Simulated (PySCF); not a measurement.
**One shape, several levels: triplet SiF2**

Wanted: a comparison of 6 runs (U-revPBE/def2-TZVP, U-wB97M-V/def2-TZVP, UB3LYP/def2-TZVP, UM06-2X/def2-TZVP, UM06-L/def2-TZVP, UPBE0/def2-TZVP) of triplet SiF2. The job is set up through a Python script.

The calculation is run with PySCF 2.14.0.

**Experimental background.**

The species is the free difluorosilylene molecule, with a singlet ground state, X ¹A₁. All values are taken from reference works.

Geometry offers the most direct comparison. Microwave spectroscopy gives an equilibrium Si–F distance of 1.590 Å and an equilibrium F–Si–F angle of 100.8° [5], which correspond to the minimum of a calculated potential surface. The effective r₀ angle is 101.0° [4]. The rotational constants A₀ = 1.021, B₀ = 0.294 and C₀ = 0.228 cm⁻¹ [4] belong to the ground vibrational level, so constants computed from a static geometry differ from them by vibrational averaging.

For the gas, the symmetric stretch is given as 853 cm⁻¹ and the bend as 344 cm⁻¹ [3]. A second compilation puts the bend at 345 cm⁻¹, listed with matrix data but possibly from gas-phase work, and the symmetric and antisymmetric stretches of the matrix-isolated molecule at 851.5 and 864.6 cm⁻¹ [2]. These are observed fundamentals. Harmonic frequencies should lie above them, by roughly 10 cm⁻¹ for the stretches and less for the bend. The matrix values also contain a shift due to the host, which a calculation on the free molecule leaves out.

The electric dipole moment of the singlet is 1.23 ± 0.02 D [1].

Two excited states have r₀ structures from electronic spectroscopy. The triplet ³B₁ has a bond length of 1.586 Å and an angle of 113.1°, and the singlet ¹B₁ has 1.601 Å and 115.9° [3]. The origin T₀₀ of the triplet lies 26319.478 cm⁻¹ above the ground state [3]. It connects the lowest vibrational levels of the two states, so its counterpart is the adiabatic energy difference corrected for the change in zero-point energy, not the vertical excitation energy. The singlet A ¹B₁ is excited from the ground state at 225 nm in laser-induced fluorescence on fluorine-containing plasmas [6]. That wavelength marks a vibronic transition and is likewise no measure of the vertical energy.

The enthalpy of formation is much less settled. The values for the gas are −638 ± 6 kJ/mol at 298 K [9], −619 ± 17 kJ/mol from tensimetric work [7], −587.85 kJ/mol [8] and −582 kJ/mol from transpiration measurements [7]. The first two agree within their uncertainties. The last two are older values and carry less weight. With 56 kJ/mol between the extremes, the set can expose a gross error in a computed enthalpy but cannot rank good methods.

The first ionisation energy of 11.29 ± 0.1 eV, from retarding-potential-difference electron impact [10], is an old threshold. Later values are lower, near 10.8 eV, and it is a poor target for calculation.

Sources

[1] a printed reference work, on gas-phase electric dipole moments of inorganic molecules
[2] a printed reference work, on vibrational frequencies of triatomic metal halides
[3] a printed reference work, on spectroscopy of triatomic heavy carbene analogs
[4] a printed reference work, on rotational constants and geometry of small molecules
[5] a printed reference work, on gas-phase molecular structures of inorganic molecules
[6] a printed reference work, on laser-induced fluorescence detection of plasma species
[7] a printed reference work, on structures and heats of formation of silylenes
[8] a printed reference work, on thermochemical and exergy tables of inorganic chemicals
[9] a printed reference work, on enthalpies of formation of free radicals
[10] a printed reference work, on ionization and appearance potentials of silicon compounds

This is context; the session makes no direct comparison.

## (1) The structure to begin with

SiF2 has 3 atoms, charge 0, and is taken as a triplet. As SMILES of the parent species, `F[Si]F`. The shape is that of a PBE0-D4/def2-TZVP optimisation. That shape belongs to the parent species and isn't relaxed for this state.

Bond lengths: F1–Si2 1.602 Å, Si2–F3 1.602 Å. Angles: F1–Si2–F3 100.6°.

## (2) The energy at U-revPBE/def2-TZVP (run 1)

Contents of job.py:

```python
from pyscf import gto, dft

molecule = gto.M(
    atom='''
F      0.166300     1.246800     0.229400
Si    -0.594900    -0.046400    -0.330100
F      0.428600    -1.200400     0.100700
''',
    basis='def2-tzvp',
    verbose=3,
    max_memory=1860,
    spin=2,
)

ks = dft.UKS(molecule, xc='revpbe')
ks.conv_tol = 1e-10
ks.grids.level = 5
ks.kernel()
if not ks.converged:
    ks = ks.newton().run(ks.mo_coeff, ks.mo_occ)

energy = ks.e_tot
print('E = %.10f Eh' % energy)
```

Launch:

```sh
$ OMP_NUM_THREADS=1 python job.py
```

The program printed:

```text
WARN: HOMO -0.100725167798053 >= LUMO -0.263225209107532

WARN: HOMO -0.146687931564486 >= LUMO -0.214284455086354

WARN: HOMO -0.146726977063693 >= LUMO -0.229947875860113

WARN: HOMO -0.14925237641198 >= LUMO -0.223672819242815

WARN: HOMO -0.148221911679812 >= LUMO -0.220044551979619

WARN: HOMO -0.147850800978794 >= LUMO -0.219326331533068

WARN: HOMO -0.1479772691345 >= LUMO -0.219442600402758

WARN: HOMO -0.14797012888237 >= LUMO -0.219431824155791

WARN: HOMO -0.147958623482431 >= LUMO -0.21941737508606

WARN: HOMO -0.147960942833329 >= LUMO -0.219420282841355

WARN: HOMO -0.147961119619069 >= LUMO -0.219420329216099

WARN: HOMO -0.147961093299379 >= LUMO -0.219420400786433

converged SCF energy = -489.130255672271  <S^2> = 2.0016254  2S+1 = 3.0010834
E = -489.1302556723 Eh
```

It took 18 s on 1 thread of Arm Neoverse V1, shared host; peak memory 0.53 GiB.

## (3) The energy at U-wB97M-V/def2-TZVP (run 2)

Contents of start.xyz:

```xyz
3
F2Si
F      0.166300     1.246800     0.229400
Si    -0.594900    -0.046400    -0.330100
F      0.428600    -1.200400     0.100700
```

Contents of calc.py:

```python
from pyscf import gto, dft

mol = gto.M(
    atom='start.xyz',
    spin=2,
    max_memory=1860,
    verbose=3,
    basis='def2-tzvp',
)

mf = dft.UKS(mol, xc='wb97m-v')
mf.conv_tol = 1e-10
mf.grids.level = 5
mf.nlcgrids.level = 1
mf.kernel()
if not mf.converged:
    mf = mf.newton().run(mf.mo_coeff, mf.mo_occ)

e_tot = mf.e_tot
print('E(%s) = %.9f' % ('WB97M-V', e_tot))
```

Launch:

```sh
$ OMP_NUM_THREADS=1 python calc.py
```

The program printed:

```text
WARN: HOMO -0.0498853964176931 >= LUMO -0.301172309709379

converged SCF energy = -489.186322849011  <S^2> = 2.0010078  2S+1 = 3.0006718
E(WB97M-V) = -489.186322849
```

Run time: 71 s. Hardware: 1 thread of Arm Neoverse V1, shared host; peak memory 0.58 GiB.

Runs 3 to 5 aren't shown in full; the table further down has their settings and results.

## (4) The energy at UPBE0/def2-TZVP (run 6)

Contents of geometry.xyz:

```xyz
3
F2Si
F      0.166300     1.246800     0.229400
Si    -0.594900    -0.046400    -0.330100
F      0.428600    -1.200400     0.100700
```

Contents of job.py:

```python
from pyscf import gto, dft

mol = gto.M(
    atom='geometry.xyz',
    max_memory=1860,
    basis='def2-tzvp',
    spin=2,
    verbose=3,
)

myscf = dft.UKS(mol, xc='pbe0')
myscf.conv_tol = 1e-10
myscf.grids.level = 5
myscf.kernel()
if not myscf.converged:
    myscf = myscf.newton().run(myscf.mo_coeff, myscf.mo_occ)

e_tot = myscf.e_tot
print('E(%s) = %.9f' % ('PBE0', e_tot))
```

Launch:

```sh
$ OMP_NUM_THREADS=1 python job.py
```

The program printed:

```text
WARN: HOMO -0.0889372289928048 >= LUMO -0.283799483772341

WARN: HOMO -0.205973141020642 >= LUMO -0.226538537111303

WARN: HOMO -0.197901204639443 >= LUMO -0.211707782094976

WARN: HOMO -0.191410047417698 >= LUMO -0.190482647315427

converged SCF energy = -488.947637819759  <S^2> = 2.0014495  2S+1 = 3.0009662
E(PBE0) = -488.947637820
```

Wall time 20 s (1 thread of Arm Neoverse V1, shared host); peak memory 0.53 GiB.

## (5) The series

| run | level | nlc grid | energy (Eh) | dipole moment (D) | HOMO energy (eV) | ⟨S²⟩ | wall time |
| --- | --- | --- | --- | --- | --- | --- | --- |
| 1 | U-revPBE/def2-TZVP | – | -489.130256 | 1.59 | -4.03 | 2.002 | 18 s |
| 2 | U-wB97M-V/def2-TZVP | 1 | -489.186323 | 1.90 | -6.84 | 2.001 | 71 s |
| 3 | UB3LYP/def2-TZVP | – | -489.275723 | 1.87 | -4.94 | 2.001 | 20 s |
| 4 | UM06-2X/def2-TZVP | – | -489.174245 | 2.07 | -6.11 | 2.002 | 49 s |
| 5 | UM06-L/def2-TZVP | – | -489.210093 | 1.70 | -4.12 | 2.003 | 47 s |
| 6 | UPBE0/def2-TZVP | – | -488.947638 | 1.85 | -5.27 | 2.001 | 20 s |

## (6) Summary of results

```
                                 quantity          value
                      run 6: total energy  -488.94764 Eh
                     run 6: dipole moment         1.85 D
run 6: HOMO energy (highest over α and β)       -5.27 eV
 run 6: LUMO energy (lowest over α and β)       -5.17 eV
                              run 6: ⟨S²⟩          2.001
```

In words: The dipole moment (its size) runs from 1.59 D (U-revPBE/def2-TZVP) to 2.07 D (UM06-2X/def2-TZVP). Totals of different functionals can't be ranked against each other. All runs together took 3.7 min, the longest 71 s.
